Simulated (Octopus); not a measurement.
# SiHCl3 (trichlorosilane) at SVWN5 (scalar, in the pseudopotentials, pseudodojo_pbe potentials, pseudopotentials pseudodojo_pbe, grid spacing 0.17 angstrom)

What is the energy change on altering one bond length of SiHCl3 (trichlorosilane) at SVWN5 (scalar, in the pseudopotentials, pseudodojo_pbe potentials, pseudopotentials pseudodojo_pbe, grid spacing 0.17 angstrom)? 

The results are computed with Octopus 16.4.

**Experimental background.**

Q: What are the ionisation energies?
A: Photoelectron spectroscopy gives compiled vertical values of 11.94 eV for the a₂ chlorine lone pair and 14.75 eV for the e Si–Cl σ orbital [1].

Q: What is known of the structure and charge distribution?
A: Reference works give an Si–Cl bond length of 2.02 Å, an old value [5], and a total dipole moment of 0.86 D [2].

Q: Where do the Si–H vibrations lie?
A: Older compiled values put the stretch at 2256 cm⁻¹ and the doubly degenerate bend at 802 cm⁻¹ [6]. Later gas-phase values for the bend are about 10 cm⁻¹ higher. The stretch is tabulated as ω_e but is an observed fundamental; anharmonicity places the harmonic wavenumber roughly 70–80 cm⁻¹ above it.

Q: How strong is the Si–H bond?
A: An older compiled dissociation energy is 91.3 kcal/mol at 298 K [4]; later determinations are higher. Zero-point energy, partly offset by the thermal terms, makes the purely electronic dissociation energy larger than the 298 K value by roughly 4 kcal/mol.

Q: How readily do radicals abstract the hydrogen?
A: Arrhenius fits to gas kinetics give compiled activation energies of 4.3 kcal/mol for CH₃, forming CH₄ and SiCl₃, and 6.0 kcal/mol for CF₃, forming CHF₃ and SiCl₃ [3]. These are temperature coefficients of the rate, not classical barrier heights.

Sources

[1] a printed reference work, on photoelectron ionization energies of small inorganic molecules
[2] a printed reference work, on dielectric and dipole properties of inorganic substances
[3] a printed reference work, on gas-phase hydrogen abstraction by radicals from silanes
[4] a printed reference work, on bond dissociation energies of polyatomic molecules
[5] a printed reference work, on covalent bond distances in inorganic molecules
[6] a printed reference work, on molecular constants of gaseous chlorine compounds

The runs below aren't set against these values.

## 1. The system as given

The species is SiHCl3 (5 atoms), meant as a singlet with charge 0. SMILES: `Cl[SiH](Cl)Cl`. Geometry: relaxed at PBE0-D4/def2-TZVP.

Bond lengths: Cl1–Si2 2.030 Å, Si2–Cl3 2.030 Å, Si2–Cl4 2.030 Å, Si2–H5 1.469 Å. Angles: Cl1–Si2–Cl3 109.5°, Cl1–Si2–Cl4 109.5°, Cl3–Si2–Cl4 109.5°, Cl1–Si2–H5 109.5°, Cl3–Si2–H5 109.4°, Cl4–Si2–H5 109.4°.

## 2. Energy and forces at SVWN5 (scalar, in the pseudopotentials, pseudodojo_pbe potentials, pseudopotentials pseudodojo_pbe, grid spacing 0.17 angstrom)

Input file geometry.xyz:

```xyz
5

Cl     1.690930    -0.571430     0.891882
Si    -0.081300    -0.012690     0.075442
Cl     0.017700     1.933700    -0.491288
Cl    -0.476020    -1.170520    -1.544188
H     -1.151310    -0.179060     1.068152
```

Launch:

```sh
$ OMP_NUM_THREADS=1 octopus > gs.log
```

What it wrote:

```text
Version                : 16.4
[... 74 lines left out ...]
** Warning:
[... 86 lines left out ...]
Converged eigenvectors: 0
#  State  Eigenvalue [eV]  Occupation    Error
[... 9 lines left out ...]
Converged eigenvectors: 0
#  State  Eigenvalue [eV]  Occupation    Error
[... 49 lines left out ...]
Converged eigenvectors: 0
#  State  Eigenvalue [eV]  Occupation    Error
[... 9 lines left out ...]
Converged eigenvectors: 0
#  State  Eigenvalue [eV]  Occupation    Error
[... 6 lines left out ...]
Info: SCF converged in   17 iterations
[... 1 line left out ...]
**   Some of the states are not fully converged!
[... 1 line left out ...]
Octopus emitted 3 warnings.
```

Wall time 2.4 min (1 thread of Intel Xeon at 2.50GHz (Skylake/Cascade Lake), shared host); peak memory 0.2 GiB.

## 3. The distorted shape

Input file geometry.xyz:

```xyz
5

Cl     1.675090    -0.882844     0.982556
Si    -0.097140    -0.324104     0.166116
Cl     0.081058     3.179357    -0.853986
Cl    -0.491860    -1.481934    -1.453514
H     -1.167150    -0.490474     1.158826
```

Launch:

```sh
$ OMP_NUM_THREADS=1 octopus > gs.log
```

What it wrote:

```text
Version                : 16.4
[... 72 lines left out ...]
** Warning:
[... 86 lines left out ...]
Converged eigenvectors: 0
#  State  Eigenvalue [eV]  Occupation    Error
[... 9 lines left out ...]
Converged eigenvectors: 0
#  State  Eigenvalue [eV]  Occupation    Error
[... 91 lines left out ...]
Converged eigenvectors: 1
#  State  Eigenvalue [eV]  Occupation    Error
[... 9 lines left out ...]
Converged eigenvectors: 2
#  State  Eigenvalue [eV]  Occupation    Error
[... 6 lines left out ...]
Info: SCF converged in   31 iterations
[... 1 line left out ...]
**   Some of the states are not fully converged!
[... 1 line left out ...]
Octopus emitted 3 warnings.
```

Wall time 4.7 min (1 thread of Intel Xeon at 2.50GHz (Skylake/Cascade Lake), shared host); peak memory 0.23 GiB.

## 4. Results

Level: SVWN5 (scalar, in the pseudopotentials, pseudodojo_pbe potentials, pseudopotentials pseudodojo_pbe, grid spacing 0.17 angstrom).

| quantity | value |
| --- | --- |
| first shape: total energy | -53.96951 Eh |
| first shape: dipole moment | 0.73 D |
| first shape: HOMO energy | -8.11 eV |
| first shape: largest force on an atom | 0.317 eV/Å |
| distorted shape: total energy | -53.82465 Eh |
| distorted shape: dipole moment | 6.47 D |
| distorted shape: HOMO energy | -6.29 eV |
| distorted shape: largest force on an atom | 1.512 eV/Å |
| energy change with the Si2–Cl3 bond stretched from 2.030 to 3.653 Å | 3.942 eV |

What this shows: One bond (distorted shape) is far stretched, which a spin-restricted single reference describes badly; a broken-symmetry solution may lie lower. With the Si2–Cl3 bond stretched from 2.030 to 3.653 Å the energy rises by 3.94 eV (380 kJ/mol). The first shape isn't relaxed at this level, so the change isn't measured from a minimum. A restricted reference can't describe the breaking bond well at this length. The largest force (first shape) is 0.32 eV/Å: the shape isn't a stationary point for this species at this level.
